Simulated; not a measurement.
# Gd (hcp): from the first guess to the electronic structure

Method: DFT HSE06, scalar-relativistic, plane waves, PAW (the target; the first runs use scalar-relativistic PBE+U).

## Step 1: The system as given

The structure is hexagonal, space group P6_3/mmc (No. 194). The conventional cell has a = 3.640 Å, b = 3.640 Å, c = 5.780 Å, α = 90.00°, β = 90.00°, γ = 120.00°. Gd (site symmetry -6m2) is surrounded by 12 Gd at 3.57 to 3.64 Å.

As a file:

```
CELL_PARAMETERS angstrom
3.64000 0.00000 0.00000
-1.82000 3.15233 0.00000
0.00000 0.00000 5.78032
ATOMIC_POSITIONS crystal
Gd 0.33333 0.66667 0.75000
Gd 0.66667 0.33333 0.25000
```

The moments start at Gd 7.00 μB.

## Step 2: Seeding the open shells on a coarse mesh

The input, input.yaml:

```yaml
crystal:
  lattice:
    - [3.64, 0.0, 0.0]
    - [-1.82, 3.1523324698, 0.0]
    - [0.0, 0.0, 5.78032]
  atoms:
    - { symbol: Gd, position: [0.3333333333, 0.6666666667, 0.75], spin: 7.0 }
    - { symbol: Gd, position: [0.6666666667, 0.3333333333, 0.25], spin: 7.0 }
basis:
  ecutwfc: 420
  ecutrho_ratio: 4
kpoints:
  mp_grid: { grid: [4, 4, 3] }
hamiltonian:
  xc: pbe
  hubbard: { sites: [{ species: Gd, l: f, u_eff: 6.0 }] }
scf:
  occupations: { method: gaussian, width: 0.05 }
output:
  forces: true
  stress: true
  eigenvalues: true
  populations: true
  hubbard: { sites: [{ species: Gd, l: f }] }
magnetization:
  spin_polarized: true
```

Q: Estimate wall time and peak memory on 4 threads of an Arm CPU, shared host.

About 1.5 s, with a peak of 0.37 GiB.
